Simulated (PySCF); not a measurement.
# B2PLYP/STO-3G run of InCl (SMILES [Cl][In])

What is the vertical ionisation energy of InCl at B2PLYP/STO-3G? Input form: a Python script.

The results are computed with PySCF 2.14.0.

8 further runs of the same task are left out: 8 set aside as unsound or not needed.

**What is known from experiment.**

These values, all taken from reference works, describe free InCl in the gas phase, not solid indium(I) chloride. In the ¹Σ ground state the bond length is 2.4012 Å [4]. Microwave spectroscopy gives Bₑ = 0.1090580 cm⁻¹ for ¹¹⁵In³⁵Cl in the X ¹Σ⁺ state [3], which corresponds to the same bond length. The harmonic wavenumber ωₑ of that state, from electronic band spectra, is 317.4 cm⁻¹ [3], to be compared with a computed harmonic value. In the excited A ³Π₀⁺ state the bond is shorter and stiffer: band spectra give rₑ = 2.333 Å, Bₑ = 0.1155 cm⁻¹ and ωₑ = 340.3 cm⁻¹ [3].

The dissociation energy D₀ of ¹¹⁵In³⁵Cl is given as 428 kJ/mol [1] and, from thermochemical data with spectroscopic evidence, as 4.44 eV [3], which is the same energy in other units. Another compilation gives 435 kJ/mol for the bond strength [2]. The difference of 7 kJ/mol is smaller than the effect of spin-orbit coupling, which lowers the separated atoms, chiefly indium, more than the molecule. A calculation that omits it overestimates the dissociation energy by roughly 20 kJ/mol (0.2 eV), before any other error.

The first ionisation energy is listed as 9.51 eV, a value that its source marks as less certain [6], while photoelectron spectroscopy gives a vertical value of 9.75 eV [3]. The latter is the one to set beside an energy difference computed at the geometry of the neutral molecule. In the ultraviolet, molecular absorption spectrometry uses a wavelength of 267.2 nm [5].

Microwave spectroscopy gives nuclear quadrupole coupling constants e²Qq of −657 MHz at indium and −13.7 MHz at chlorine [7]. A second compilation lists 657.48 MHz for ¹¹⁵In [8], which matches the microwave result in magnitude but not in sign, and is best read as a magnitude. The chlorine coupling is far weaker than in a free chlorine atom, as expected for a strongly ionic bond.

Sources

[1] a printed reference work, on Group 13 diatomic hydrides and halides
[2] a printed reference work, on melting points, boiling points and bond dissociation energies
[3] a printed reference work, on spectroscopic constants of diatomic indium halides
[4] a printed reference work, on bond properties of heteronuclear diatomic molecules
[5] a printed reference work, on molecular absorption spectrometry of diatomic metal halides
[6] a printed reference work, on gas-phase ionization energies and ion thermochemistry of chlorine compounds
[7] a printed reference work, on nuclear quadrupole coupling in group III compounds
[8] a printed reference work, on nuclear quadrupole resonance data for metal compounds

This is context; the session makes no direct comparison.

### Step 1. The molecule

InCl: 2 atoms, total charge 0, spin state singlet. As SMILES, `[Cl][In]`. The shape comes from GFN2-xTB, which is rough for such elements, and wasn't checked as a minimum.

Bond lengths: Cl1–In2 2.386 Å.

### Step 2. The energy at B2PLYP/STO-3G

Contents of calc.py:

```python
# InCl
from pyscf import gto, dft, mp

system = gto.Mole()
system.atom = [
    ('Cl', (0.000000, 0.000000, 0.000000)),
    ('In', (0.000000, 0.000000, 2.385660)),
]
system.verbose = 3
system.basis = 'sto-3g'
system.max_memory = 1860
system.build()

myscf = dft.RKS(system, xc='0.53*HF + 0.47*B88, 0.73*LYP')
myscf.grids.level = 5
myscf.conv_tol = 1e-10
myscf.kernel()
if not myscf.converged:
    myscf = myscf.newton().run(myscf.mo_coeff, myscf.mo_occ)

pt = mp.MP2(myscf, frozen=23).run()
e_final = myscf.e_tot + 0.27 * pt.e_corr
print('PT2 part  %.8f' % (0.27 * pt.e_corr))
print('E(%s) = %.9f' % ('B2PLYP', e_final))
```

On the command line:

```sh
$ OMP_NUM_THREADS=1 python calc.py
```

The log of the run:

```text
converged SCF energy = -6139.45462657066
E(RMP2) = -6139.49190417272  E_corr = -0.0372776020542412
E(SCS-RMP2) = -6139.49607185183  E_corr = -0.0414452811685081
PT2 part  -0.01006495
E(B2PLYP) = -6139.464691523
```

It took 2.9 s on 1 thread of Arm Neoverse V1, shared host; peak memory 0.24 GiB.

### Step 3. The doublet cation

Contents of input.py:

```python
from pyscf import gto, dft, mp

mol = gto.Mole()
mol.atom = [
    ('Cl', (0.000000, 0.000000, 0.000000)),
    ('In', (0.000000, 0.000000, 2.385660)),
]
mol.charge = 1
mol.basis = 'sto-3g'
mol.spin = 1
mol.max_memory = 1860
mol.verbose = 4
mol.build()

mf = dft.UKS(mol, xc='0.53*HF + 0.47*B88, 0.73*LYP')
mf.grids.level = 5
mf.conv_tol = 1e-10
mf.kernel()
if not mf.converged:
    mf = mf.newton().run(mf.mo_coeff, mf.mo_occ)

pt = mp.MP2(mf, frozen=23).run()
e_final = mf.e_tot + 0.27 * pt.e_corr
print('PT2 part  %.8f' % (0.27 * pt.e_corr))
print(f'total energy: {e_final:.8f} hartree')
```

On the command line:

```sh
$ OMP_NUM_THREADS=1 python input.py
```

The log of the run:

```text
PySCF version 2.14.0

[INPUT] num. atoms = 2
[INPUT] num. electrons = 65
[INPUT] charge = 1
[INPUT] spin (= nelec alpha-beta = 2S) = 1
[INPUT] symmetry False subgroup None
[INPUT] Mole.unit = angstrom
[INPUT] Symbol           X                Y                Z      unit          X                Y                Z       unit  Magmom
[INPUT]  1 Cl     0.000000000000   0.000000000000   0.000000000000 AA    0.000000000000   0.000000000000   0.000000000000 Bohr   0.0
[INPUT]  2 In     0.000000000000   0.000000000000   2.385660000000 AA    0.000000000000   0.000000000000   4.508244026330 Bohr   0.0

nuclear repulsion = 184.772606614673
number of shells = 16
number of NR pGTOs = 108
number of NR cGTOs = 36
basis = sto-3g
ecp = {}

[... 36 lines left out ...]
WARN: HOMO -0.549731798751274 >= LUMO -0.549731798751262
[... 42 lines left out ...]
converged SCF energy = -6139.23413366818  <S^2> = 0.75623558  2S+1 = 2.0062259
[... 1 line left out ...]
******** <class 'pyscf.mp.ump2.UMP2'> ********
nocc = (np.int64(10), np.int64(9)), nmo = (13, 13)
frozen orbitals 23
E(UMP2) = -6139.26382780649  E_corr = -0.0296941383116027
E(SCS-UMP2) = -6139.26489492903  E_corr = -0.0307612608498777
E_corr(same-spin) = -0.00562119822005263
E_corr(oppo-spin) = -0.0240729400915501
PT2 part  -0.00801742
total energy: -6139.24215109 hartree
```

It took 5.1 s on 1 thread of Arm Neoverse V1, shared host; peak memory 0.24 GiB.

### Step 4. Outcome

At B2PLYP/STO-3G, 23 core orbitals frozen:

| quantity | value |
| --- | --- |
| singlet InCl: total energy | -6139.46469 Eh |
| singlet InCl: dipole moment (SCF part) | 3.34 D |
| singlet InCl: HOMO energy (SCF part's orbitals) | -4.31 eV |
| singlet InCl: LUMO energy (SCF part's orbitals) | 3.16 eV |
| singlet InCl: HOMO–LUMO gap (SCF part's orbitals) | 7.48 eV |
| doublet cation: total energy | -6139.24215 Eh |
| doublet cation: HOMO energy (SCF part's orbitals) (highest over α and β) | -12.88 eV |
| doublet cation: LUMO energy (SCF part's orbitals) (lowest over α and β) | -7.70 eV |
| doublet cation: ⟨S²⟩ | 0.756 |
| vertical ionisation energy (to the doublet cation) | 6.056 eV |

Removing an electron at fixed nuclei costs 6.06 eV (140 kcal/mol). −ε(HOMO) before ionisation, 4.31 eV, is 1.74 eV below this ionisation energy. In a minimal basis such a difference can be off by several eV, whatever the method. Relativity is left out (singlet InCl) although the molecule holds a heavy atom. Relativity is left out (doublet cation) although the molecule holds a heavy atom.
